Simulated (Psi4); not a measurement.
# SiF4 (silicon tetrafluoride): HF/STO-3G, part 2 of 2

Psi4 1.11.

**3. The doublet anion, same level**

Input file f4si.json:

```json
{
  "schema_name": "qcschema_input",
  "schema_version": 1,
  "molecule": {
    "schema_name": "qcschema_molecule",
    "schema_version": 2,
    "symbols": ["F", "Si", "F", "F", "F"],
    "geometry": [0.27060878, -1.49653081, 2.52932283, 0.0, 0.0, 0.0, -1.97873223, 2.16264037, 0.34345772, -0.901834, -1.82889584, -2.13357638, 2.60995744, 1.16278628, -0.73920417],
    "molecular_charge": -1,
    "molecular_multiplicity": 2,
    "fix_symmetry": "c1"
  },
  "driver": "gradient",
  "model": {
    "method": "scf",
    "basis": "STO-3G"
  },
  "keywords": {
    "reference": "uhf",
    "puream": true,
    "e_convergence": 1e-09,
    "d_convergence": 1e-08,
    "scf_type": "pk",
    "maxiter": 100,
    "scf_properties": ["LOWDIN_CHARGES", "QUADRUPOLE", "MULLIKEN_CHARGES"]
  }
}
```

Command:

```sh
$ psi4 --qcschema f4si.json -n 1 --memory 2200MB
```

stdout:

```text
Psi4 1.11 release

gradient() will perform analytic gradient computation.

   => Loading Basis Set <=

    Name: STO-3G
    Role: ORBITAL
    Keyword: BASIS

         ---------------------------------------------------------
                                   SCF
                              UHF Reference
                        1 Threads,   2098 MiB Core
         ---------------------------------------------------------

  ==> Geometry <==

    Molecular point group: c1
    Full point group: C1

    Geometry (in Bohr), charge = -1, multiplicity = 2:

       Center              X                  Y                   Z               Mass
    ------------   -----------------  -----------------  -----------------  -----------------
         F            0.270608781827    -1.496530810000     2.529322830000    18.998403162730
         SI           0.000000001827    -0.000000000000     0.000000000000    27.976926534650
         F           -1.978732228173     2.162640370000     0.343457720000    18.998403162730
         F           -0.901833998173    -1.828895840000    -2.133576380000    18.998403162730
         F            2.609957441827     1.162786280000    -0.739204170000    18.998403162730

  Running in c1 symmetry.

  Rotational constants: A =      0.13642  B =      0.13642  C =      0.13642 [cm^-1]
  Rotational constants: A =   4089.80896  B =   4089.68736  C =   4089.67880 [MHz]
  Nuclear repulsion =  271.610939672797542

  Charge       = -1
  Multiplicity = 2
  Electrons    = 51
  Nalpha       = 26
  Nbeta        = 25

  ==> Algorithm <==

  SCF Algorithm Type is PK.
  DIIS enabled.
  MOM disabled.
  Fractional occupation disabled.
  Guess Type is SAD.
  Energy threshold   = 1.00e-09
  Density threshold  = 1.00e-08
  Integral threshold = 1.00e-12

  ==> Primary Basis <==

  Basis Set: STO-3G
    Blend: STO-3G
    Number of shells: 17
    Number of basis functions: 29
    Number of Cartesian functions: 29
    Spherical Harmonics?: true
    Max angular momentum: 1

  ==> Integral Setup <==

  Using in-core PK algorithm.
   Calculation information:
      Number of atoms:                   5
      Number of AO shells:              17
      Number of primitives:             51
      Number of atomic orbitals:        29
      Number of basis functions:        29

      Integral cutoff                 1.00e-12
      Number of threads:                 1

  Performing in-core PK
  Using 189660 doubles for integral storage.
  We computed 10254 shell quartets total.
  Whereas there are 11781 unique shell quartets.

  ==> DiskJK: Disk-Based J/K Matrices <==

    J tasked:                  Yes
    K tasked:                  Yes
    wK tasked:                  No
    Memory [MiB]:             1573
    Schwarz Cutoff:          1E-12

  Minimum eigenvalue in the overlap matrix is 3.5735819943E-01.
  Reciprocal condition number of the overlap matrix is 2.0661134059E-01.
    Using symmetric orthogonalization.

  ==> Pre-Iterations <==

  SCF Guess: Superposition of Atomic Densities via on-the-fly atomic UHF (no occupation information).

   -------------------------
    Irrep   Nso     Nmo
   -------------------------
     A         29      29
   -------------------------
    Total      29      29
   -------------------------

  ==> Iterations <==

                        Total Energy        Delta E     RMS |[F,P]|

   @UHF iter SAD:  -675.98412572144707   -6.75984e+02   0.00000e+00
   @UHF iter   1:  -677.32277150578750   -1.33865e+00   1.04101e-02 DIIS/ADIIS
   @UHF iter   2:  -677.40552739771067   -8.27559e-02   1.83423e-03 DIIS/ADIIS
   @UHF iter   3:  -677.40839113672087   -2.86374e-03   7.94838e-04 DIIS/ADIIS
   @UHF iter   4:  -677.40927763432535   -8.86498e-04   2.21158e-04 DIIS/ADIIS
   @UHF iter   5:  -677.40935241104478   -7.47767e-05   2.49847e-05 DIIS
   @UHF iter   6:  -677.40935312517934   -7.14135e-07   3.27641e-06 DIIS
   @UHF iter   7:  -677.40935313632758   -1.11482e-08   2.02445e-07 DIIS
   @UHF iter   8:  -677.40935313637294   -4.53610e-11   4.00312e-08 DIIS
   @UHF iter   9:  -677.40935313637499   -2.04636e-12   5.53888e-09 DIIS
  Energy and wave function converged.

  ==> Post-Iterations <==

   @Spin Contamination Metric:   1.562779793E-02
   @S^2 Expected:                7.500000000E-01
   @S^2 Observed:                7.656277979E-01
   @S   Expected:                5.000000000E-01
   @S   Observed:                5.000000000E-01

    Orbital Energies [Eh]
    ---------------------

    Alpha Occupied:

       1A    -67.676806     2A    -25.431934     3A    -25.431609
       4A    -25.431606     5A    -25.431602     6A     -5.683043
       7A     -3.696093     8A     -3.696093     9A     -3.696093
      10A     -1.179729    11A     -1.134851    12A     -1.134848
      13A     -1.134846    14A     -0.353622    15A     -0.248522
      16A     -0.248521    17A     -0.248520    18A     -0.125695
      19A     -0.125694    20A     -0.125693    21A     -0.125228
      22A     -0.125226    23A     -0.108196    24A     -0.108194
      25A     -0.108193    26A      0.426395

    Alpha Virtual:

      27A      0.886036    28A      0.886037    29A      0.886060

    Beta Occupied:

       1A    -67.668600     2A    -25.422518     3A    -25.422232
       4A    -25.422228     5A    -25.422224     6A     -5.665595
       7A     -3.692001     8A     -3.692001     9A     -3.692001
      10A     -1.144429    11A     -1.097142    12A     -1.097137
      13A     -1.097134    14A     -0.307988    15A     -0.215862
      16A     -0.215861    17A     -0.215861    18A     -0.118634
      19A     -0.118632    20A     -0.101848    21A     -0.101847
      22A     -0.101845    23A     -0.073773    24A     -0.073770
      25A     -0.073769

    Beta Virtual:

      26A      0.851526    27A      0.974012    28A      0.974013
      29A      0.974036

    Final Occupation by Irrep:
              A
    DOCC [    25 ]
    SOCC [     1 ]
    NA   [    26 ]
    NB   [    25 ]

  @UHF Final Energy:  -677.40935313637499

   => Energetics <=

    Nuclear Repulsion Energy =            271.6109396727975422
    One-Electron Energy =               -1513.4015886266815869
    Two-Electron Energy =                 564.3812958175091126
    Total Energy =                       -677.4093531363749889

  UHF NO Occupations:
  HONO-2 :   24  A 1.9973920
  HONO-1 :   25  A 1.9973917
  HONO-0 :   26  A 1.0000000
  LUNO+0 :   27  A 0.0026083
  LUNO+1 :   28  A 0.0026080
  LUNO+2 :   29  A 0.0026078

Computation Completed

Properties will be evaluated at   0.000000,   0.000000,   0.000000 [a0]

Properties computed using the SCF density matrix

 Multipole Moments:

 ------------------------------------------------------------------------------------
     Multipole            Electronic (a.u.)      Nuclear  (a.u.)        Total (a.u.)
 ------------------------------------------------------------------------------------

 L = 1.  Multiply by 2.5417464519 to convert [e a0] to [Debye]
 Dipole X            :         -0.0000142            0.0000000           -0.0000142
 Dipole Y            :         -0.0000377           -0.0000000           -0.0000377
 Dipole Z            :          0.0000090           -0.0000000            0.0000090
 Magnitude           :                                                    0.0000413

 L = 2.  Multiply by 1.3450342976 to convert [e a0^2] to [Debye ang]
 Quadrupole XX       :       -128.4594775          104.5241348          -23.9353427
 Quadrupole XY       :          0.0007363           -0.0006968            0.0000395
 Quadrupole XZ       :          0.0029830           -0.0028224            0.0001606
 Quadrupole YY       :       -128.4571648          104.5219479          -23.9352170
 Quadrupole YZ       :         -0.0011267            0.0010664           -0.0000603
 Quadrupole ZZ       :       -128.4615216          104.5260734          -23.9354482
 Traceless XX        :         -0.0000895            0.0000828           -0.0000068
 Traceless YY        :          0.0022232           -0.0021042            0.0001190
 Traceless ZZ        :         -0.0021337            0.0020214           -0.0001122

 ------------------------------------------------------------------------------------
  Mulliken Charges: (a.u.)
   Center  Symbol    Alpha    Beta     Spin     Total
       1     F     4.81763  4.67031  0.14732 -0.48794
       2    SI     6.72947  6.31878  0.41069  0.95175
       3     F     4.81763  4.67030  0.14733 -0.48794
       4     F     4.81763  4.67031  0.14732 -0.48794
       5     F     4.81764  4.67030  0.14733 -0.48794

   Total alpha = 26.00000, Total beta = 25.00000, Total charge = -1.00000

  Lowdin Charges: (a.u.)
   Center  Symbol    Alpha    Beta     Spin     Total
       1     F     4.78775  4.64169  0.14605 -0.42944
       2    SI     6.84900  6.43324  0.41576  0.71776
       3     F     4.78775  4.64169  0.14606 -0.42944
       4     F     4.78775  4.64169  0.14605 -0.42944
       5     F     4.78775  4.64169  0.14607 -0.42944

  Total alpha = 26.00000, Total beta = 25.00000, Total charge = -1.00000

	total time  =          1 seconds =       0.02 minutes

         ------------------------------------------------------------
                                   SCF GRAD
         ------------------------------------------------------------

  ==> Geometry <==

    Molecular point group: c1
    Full point group: C1

    Geometry (in Bohr), charge = -1, multiplicity = 2:

       Center              X                  Y                   Z               Mass
    ------------   -----------------  -----------------  -----------------  -----------------
         F            0.270608781827    -1.496530810000     2.529322830000    18.998403162730
         SI           0.000000001827    -0.000000000000     0.000000000000    27.976926534650
         F           -1.978732228173     2.162640370000     0.343457720000    18.998403162730
         F           -0.901833998173    -1.828895840000    -2.133576380000    18.998403162730
         F            2.609957441827     1.162786280000    -0.739204170000    18.998403162730

  Nuclear repulsion =  271.610939672797542

  ==> Basis Set <==

  Basis Set: STO-3G
    Blend: STO-3G
    Number of shells: 17
    Number of basis functions: 29
    Number of Cartesian functions: 29
    Spherical Harmonics?: true
    Max angular momentum: 1

  ==> DirectJKGrad: Integral-Direct SCF Gradients <==

    Gradient:                    1
    J tasked:                  Yes
    K tasked:                  Yes
    wK tasked:                  No
    Integrals threads:           1
    Schwarz Cutoff:          1E-12

  -Total Gradient:
     Atom            X                  Y                   Z
    ------   -----------------  -----------------  -----------------
       1       -0.013271211046     0.073399633952    -0.124047883828
       2       -0.000002543443    -0.000006777343     0.000001621457
       3        0.097049230543    -0.106065190428    -0.016844775126
       4        0.044231748445     0.089699957226     0.104637669971
       5       -0.128007224499    -0.057027623408     0.036253367525

	total time  =          0 seconds =       0.00 minutes

    Psi4 run time: 0:00:00.93
```

The result, in JSON:

```text
{
 "driver": "gradient",
 "model": {
  "method": "scf",
  "basis": "STO-3G"
 },
 "success": true,
 "return_result": [-0.0132712110455673, 0.07339963395192156, -0.1240478838275326, -2.5434425469858524e-06, -6.777342850275425e-06, 1.6214567022509313e-06, 0.0970492305431833, -0.106065190427963, -0.016844775126258822, 0.044231748444863585, 0.08969995722644554, 0.1046376699709449, -0.1280072244993956, -0.05702762340819863, 0.036253367525382066],
 "properties": {
  "calcinfo_nbasis": 29,
  "calcinfo_nmo": 29,
  "calcinfo_nalpha": 26,
  "calcinfo_nbeta": 25,
  "calcinfo_natom": 5,
  "nuclear_repulsion_energy": 271.61093967279754,
  "return_energy": -677.409353136375,
  "return_gradient": [-0.0132712110455673, 0.07339963395192156, -0.1240478838275326, -2.5434425469858524e-06, -6.777342850275425e-06, 1.6214567022509313e-06, 0.0970492305431833, -0.106065190427963, -0.016844775126258822, 0.044231748444863585, 0.08969995722644554, 0.1046376699709449, -0.1280072244993956, -0.05702762340819863, 0.036253367525382066],
  "scf_one_electron_energy": -1513.4015886266816,
  "scf_two_electron_energy": 564.3812958175091,
  "scf_dipole_moment": [-1.4162932563732689e-05, -3.772743564503522e-05, 9.026057589761605e-06],
  "scf_total_energy": -677.409353136375,
  "scf_total_gradient": [-0.0132712110455673, 0.07339963395192156, -0.1240478838275326, -2.5434425469858524e-06, -6.777342850275425e-06, 1.6214567022509313e-06, 0.0970492305431833, -0.106065190427963, -0.016844775126258822, 0.044231748444863585, 0.08969995722644554, 0.1046376699709449, -0.1280072244993956, -0.05702762340819863, 0.036253367525382066],
  "scf_iterations": 9
 }
}
```

Wall time 2.1 s (1 thread of Intel Xeon Platinum 8375C at 2.90GHz (Ice Lake), shared host); peak memory 0.18 GiB.

**4. What came out**

The summary covers parts 1 to 2.

At HF/STO-3G:

| quantity | value |
| --- | --- |
| singlet SiF4: total energy | -677.84542 Eh |
| singlet SiF4: dipole moment | 0.00 D |
| singlet SiF4: HOMO energy | -12.04 eV |
| singlet SiF4: LUMO energy | 12.14 eV |
| singlet SiF4: HOMO–LUMO gap | 24.17 eV |
| singlet SiF4: largest force on an atom | 0.976 eV/Å |
| doublet anion: total energy | -677.40935 Eh |
| doublet anion: HOMO energy (highest over α and β) | 11.60 eV |
| doublet anion: LUMO energy (lowest over α and β) | 23.17 eV |
| doublet anion: ⟨S²⟩ | 0.766 |
| doublet anion: largest force on an atom | 7.443 eV/Å |
| vertical electron affinity (to the doublet anion) | -11.866 eV |

What this shows: The anion lies 11.87 eV (1145 kJ/mol) above the neutral: the electron isn't bound at this level, and such a value depends on the basis. Without diffuse functions anions come out too high. Hartree–Fock misses the correlation that binds many anions. The largest force (singlet SiF4) is 0.98 eV/Å: the shape isn't a stationary point for this species at this level. In a minimal basis such a difference can be off by several eV, whatever the method. Mulliken charges (doublet anion) run from -0.49 on F1 to +0.95 on Si2; they depend strongly on the basis. The HOMO (doublet anion) lies at positive energy, 11.60 eV: the electron is unbound at this level or held by a compact basis; values depend on the basis.
